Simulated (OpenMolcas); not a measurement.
# SiH3 (silyl radical): a chain of runs

We compute a series of 9 runs (ROHF/3-21G, CASSCF(7,7)/3-21G, CASPT2(7,7)/3-21G, CASPT2[IPEA 0](7,7)/3-21G, SC-NEVPT2(7,7)/3-21G, PC-NEVPT2(7,7)/3-21G, MC-PDFT[tPBE](7,7)/3-21G, MRCI(7,7)/3-21G, and more) of SiH3 (silyl radical). 

The calculation is run with OpenMolcas 26.06.

1 further run of the same task is left out (set aside as unsound or not needed).

**What is known from experiment.**

The silyl radical is a pyramid of $C_{3v}$ symmetry with three Si–H bonds and an unpaired electron in a silicon orbital of mixed 3s and 3p character; the values below are compiled ones from reference works. The 3p part of that orbital appears in ESR of the radical isolated in krypton, where the $^{29}\mathrm{Si}$ anisotropic coupling constant $B$ has a magnitude of $24$ G [5]. The isotropic $^{1}\mathrm{H}$ coupling of the matrix-trapped radical is $8.1$ G [6]. In krypton the radical rotates, and the observed $g_\perp = 2.005$ and $g_\parallel = 2.007$ [5] are motional averages, not the principal values of a fixed molecule.

The pyramid inverts through a planar form, and its umbrella mode $\nu_2$ ($A_1$) lies at $727.9\ \mathrm{cm^{-1}}$ in the gas [4]. This is an anharmonic interval in a double-well potential, so a harmonic frequency computed at the pyramidal minimum should lie above it.

For the energy of the bonds, the enthalpy of formation of the gas at $298$ K is given as $205.4 \pm 13$ kJ/mol [1] and as $200.4 \pm 2.5$ kJ/mol [2], which agree within their uncertainties. The $\mathrm{H_2Si{-}H}$ dissociation energy is listed as $268$ kJ/mol [3], which is low against the usual value of about $290$ kJ/mol and is doubtful as a benchmark. Adding an electron to the half-filled orbital releases $1.406$ eV, the electron affinity [3].

Sources

[1] a printed reference work, on heats of formation of free radicals
[2] a printed reference work, on enthalpies of formation of free radicals
[3] a printed reference work, on structure and properties of AH3 type molecules
[4] a printed reference work, on vibrational frequencies of pyramidal XH3 molecules
[5] a printed reference work, on ESR of matrix-isolated Group IV hydride radicals
[6] a printed reference work, on EPR hyperfine couplings of small inorganic radicals

The runs below aren't set against these values.

## Step 1: The molecule

SiH3 has 4 atoms, charge 0, and is taken as a doublet. As SMILES, `[SiH3]`. The Si1–H4 distance was set to 2.229 Å, away from the relaxed value. At this shape a bond of the SMILES string is far longer than usual.

Bond lengths: Si1–H2 1.486 Å, Si1–H3 1.486 Å. Angles: H2–Si1–H3 111.2°. A long bond or contact: Si1–H4 2.229 Å.

## Step 2: The energy at ROHF/3-21G (run 1)

File step1.input:

```
>>> EXPORT MOLCAS_PRINT=2

&GATEWAY
 BasLib=$CurrDir
 Coord
 4
 bohr
 Si     1.42700212    -0.79745309     0.49883101
 H      1.92847874     0.51061534     2.93266597
 H      0.44846413    -3.39535408     0.92243201
 H     -1.18842986     1.44233346    -1.92750175
 Basis=3-21G
 Group=NoSym

&SEWARD

&SCF
 UHF
 Spin=2
 PrOrbitals=1 1

&RASSCF
 FileOrb=$Project.UnaOrb
 Spin=2
 Nactel=1 0 0
 Inactive=8
 Ras2=1
 OutOrbitals=Canonical
 OrbListing=Nothing
```

The basis set 3-21G is read from a file made from the Basis Set Exchange's data (not shown).

Run with:

```console
export MOLCAS_MEM=1860
pymolcas step1.input > step1.log
```

Log:

```text
--- Start Module: gateway ---
[...]
--- Stop Module: gateway /rc=_RC_ALL_IS_WELL_ ---
[...]
      Basis functions           19
[...]
--- Start Module: scf ---
[...]
       Convergence after  17 Iterations
[...]
::    Total SCF energy                               -289.0049340312
[...]
      Total spin, S                                     0.5012468462
[...]
--- Stop Module: scf /rc=_RC_ALL_IS_WELL_ ---
--- Start Module: rasscf ---
[...]
      Number of active orbitals                  1
[...]
      Spin quantum number                      0.5
[...]
      Active orbitals                            1
[...]
      Number of CSFs                             1
[...]
      Number of root(s) required                 1
[...]
      Convergence after  7 iterations
[...]
      printout of CI-coefficients larger than  0.05 for root  1
      energy=    -289.004363
      conf/sym  1     Coeff  Weight
             1  u   1.00000 1.00000
      Natural orbitals and occupation numbers for root  1
      sym 1:   1.000000
      ************************************************************************************************************************
      *                                                    Final results                                                     *
[...]
::    RASSCF root number  1 Total energy:   -289.00436346
[...]
      Total electronic charge=   17.000000
      Total            charge=   -0.000000
[...]
      Dipole Moment (debye):
      Origin of the operator (angstrom)=    0.7019   -0.4057    0.2714
                   X=  8.9936E-01               Y= -6.5429E-01               Z=  6.0913E-01           Total=  1.2681E+00
      Quadrupole Moment (debye*angstrom):
[...]
--- Stop Module: rasscf /rc=_RC_ALL_IS_WELL_ ---
[...]
```

Run time: 1.4 s. Hardware: 1 thread of Intel Xeon 6975P-C (Granite Rapids), shared host; peak memory 0.37 GiB.

## Step 3: The energy at CASSCF(7,7)/3-21G (run 2)

File step2.input:

```
&GATEWAY
  BASLIB=$CurrDir
  COORD
  4
  bohr
  Si     1.42700212    -0.79745309     0.49883101
  H      1.92847874     0.51061534     2.93266597
  H      0.44846413    -3.39535408     0.92243201
  H     -1.18842986     1.44233346    -1.92750175
  BASIS=3-21G
  GROUP=NoSym

&SEWARD

&RASSCF
  FILEORB=$CurrDir/step1.RasOrb
  SPIN=2
  NACTEL=7 0 0
  INACTIVE=5
  RAS2=7
  ORBLISTING=Nothing
```

The basis set 3-21G is read from a file made from the Basis Set Exchange's data (not shown).

Run with:

```console
export MOLCAS_MEM=1860
pymolcas step2.input > step2.log
```

Log:

```text
--- Start Module: gateway ---
[...]
--- Stop Module: gateway /rc=_RC_ALL_IS_WELL_ ---
--- Start Module: seward ---
[...]
      Basis functions           19
--- Stop Module: seward /rc=_RC_ALL_IS_WELL_ ---
--- Start Module: rasscf ---
[...]
      Number of active orbitals                  7
[...]
      Spin quantum number                      0.5
[...]
      Active orbitals                            7
[...]
      Number of CSFs                           784
[...]
      Number of root(s) required                 1
[...]
      Convergence after 11 iterations
[...]
      printout of CI-coefficients larger than  0.05 for root  1
      energy=    -289.073910
      conf/sym  1111111     Coeff  Weight
             1  222u000   0.95082 0.90407
            17  2202u00   0.09291 0.00863
            53  22u0200  -0.08337 0.00695
            80  220u200   0.21930 0.04809
           110  202u020   0.06000 0.00360
           115  202u002   0.06145 0.00378
[...]
      Natural orbitals and occupation numbers for root  1
      sym 1:   1.980014   1.967306   1.869507   1.001971   0.129214   0.023369   0.028620
      ************************************************************************************************************************
      *                                                    Final results                                                     *
[...]
::    RASSCF root number  1 Total energy:   -289.07390988
[...]
      Total electronic charge=   17.000000
      Total            charge=   -0.000000
[...]
      Dipole Moment (debye):
      Origin of the operator (angstrom)=    0.7019   -0.4057    0.2714
                   X=  5.1425E-01               Y= -3.8530E-01               Z=  3.7001E-01           Total=  7.4149E-01
      Quadrupole Moment (debye*angstrom):
[...]
--- Stop Module: rasscf /rc=_RC_ALL_IS_WELL_ ---
[...]
```

Run time: 1.2 s. Hardware: 1 thread of Intel Xeon 6975P-C (Granite Rapids), shared host; peak memory 0.37 GiB.

Runs 3 to 8 aren't shown in full; the table further down has their settings and results.

## Step 4: The energy at MRACPF(7,7)/3-21G (run 9)

File step9.input:

```
&GATEWAY
BASLIB=$CurrDir
COORD
4
bohr
Si     1.42700212    -0.79745309     0.49883101
H      1.92847874     0.51061534     2.93266597
H      0.44846413    -3.39535408     0.92243201
H     -1.18842986     1.44233346    -1.92750175
BASIS=3-21G
GROUP=NoSym
&SEWARD
&RASSCF
FILEORB=$CurrDir/step2.RasOrb
SPIN=2
NACTEL=7 0 0
INACTIVE=5
RAS2=7
ORBLISTING=Nothing
&MOTRA
LUMORB
FROZEN=5
&GUGA
ELECTRONS=7
SPIN=2
INACTIVE=0
ACTIVE=7
CIALL=1
&MRCI
ACPF
```

The basis set 3-21G is read from a file made from the Basis Set Exchange's data (not shown).

Run with:

```console
export MOLCAS_MEM=1860
pymolcas step9.input > step9.log
```

Log:

```text
--- Start Module: gateway ---
[...]
--- Stop Module: gateway /rc=_RC_ALL_IS_WELL_ ---
[...]
      Basis functions           19
[...]
      Number of active orbitals                  7
[...]
      Spin quantum number                      0.5
[...]
      Active orbitals                            7
[...]
      Number of CSFs                           784
[...]
      Number of root(s) required                 1
[...]
      Convergence after  6 iterations
[...]
      printout of CI-coefficients larger than  0.05 for root  1
      energy=    -289.073910
      conf/sym  1111111     Coeff  Weight
             1  222u000  -0.95082 0.90406
            17  2202u00  -0.09291 0.00863
            53  22u0200   0.08337 0.00695
            80  220u200  -0.21931 0.04810
           110  202u020  -0.06001 0.00360
           115  202u002  -0.06145 0.00378
[...]
      Natural orbitals and occupation numbers for root  1
      sym 1:   1.980011   1.967301   1.869499   1.001970   0.129221   0.023374   0.028624
      ************************************************************************************************************************
      *                                                    Final results                                                     *
[...]
::    RASSCF root number  1 Total energy:   -289.07390987
[...]
      Dipole Moment (debye):
      Origin of the operator (angstrom)=    0.7019   -0.4057    0.2714
                   X=  5.1416E-01               Y= -3.8516E-01               Z=  3.6980E-01           Total=  7.4125E-01
      Quadrupole Moment (debye*angstrom):
[...]
--- Start Module: guga ---
[...]
--- Stop Module: guga /rc=_RC_ALL_IS_WELL_ ---
[...]
       USE THE DEFAULT ACPF G-VALUE GFAC=  0.28571428571428570
[...]
      Total electronic charge=   17.000000
      Total            charge=   -0.000000
[...]
  ACPF State   1     Total energy:   -289.09410819
[...]
```

Run time: 3.6 s. Hardware: 1 thread of Intel Xeon 6975P-C (Granite Rapids), shared host; peak memory 0.37 GiB.

## Step 5: Overview of the runs

| run | level | active rule | inactive | energy (Eh) | dipole moment (D) of the reference | wall time |
| --- | --- | --- | --- | --- | --- | --- |
| 1 | ROHF/3-21G | – | – | -289.004363 | 1.27 | 1.4 s |
| 2 | CASSCF(7,7)/3-21G | full valence | 5 | -289.073910 | 0.74 | 1.2 s |
| 3 | CASPT2(7,7)/3-21G | full valence | 5 | -289.089500 | 0.74 | 1.3 s |
| 4 | CASPT2[IPEA 0](7,7)/3-21G | full valence | 5 | -289.090214 | 0.74 | 1.5 s |
| 5 | SC-NEVPT2(7,7)/3-21G | full valence | 5 | -289.088344 | 0.74 | 1.5 s |
| 6 | PC-NEVPT2(7,7)/3-21G | full valence | 5 | -289.088643 | 0.74 | 1.5 s |
| 7 | MC-PDFT[tPBE](7,7)/3-21G | full valence | 5 | -289.447351 | 0.74 | 1.5 s |
| 8 | MRCI(7,7)/3-21G | full valence | 5 | -289.093911 | 0.74 | 3.9 s |
| 9 | MRACPF(7,7)/3-21G | full valence | 5 | -289.094108 | 0.74 | 3.6 s |

## Step 6: Results

```
                                                quantity          value
                  run 9, MRACPF(7,7)/3-21G: total energy  -289.09411 Eh
run 9, MRACPF(7,7)/3-21G: dipole moment (CASSCF density)         0.74 D
```

**Reading.** Below the ROHF energy at the same shape and in the same basis (3-21G): CASSCF(7,7) -69.5 mEh; CASPT2(7,7) -85.1 mEh; CASPT2[IPEA 0](7,7) -85.9 mEh; SC-NEVPT2(7,7) -84.0 mEh; PC-NEVPT2(7,7) -84.3 mEh; MRCI(7,7) -89.5 mEh. Active-space methods hold only the correlation inside their space unless a perturbation or CI step follows. All runs together took 17 s, the longest 3.9 s.
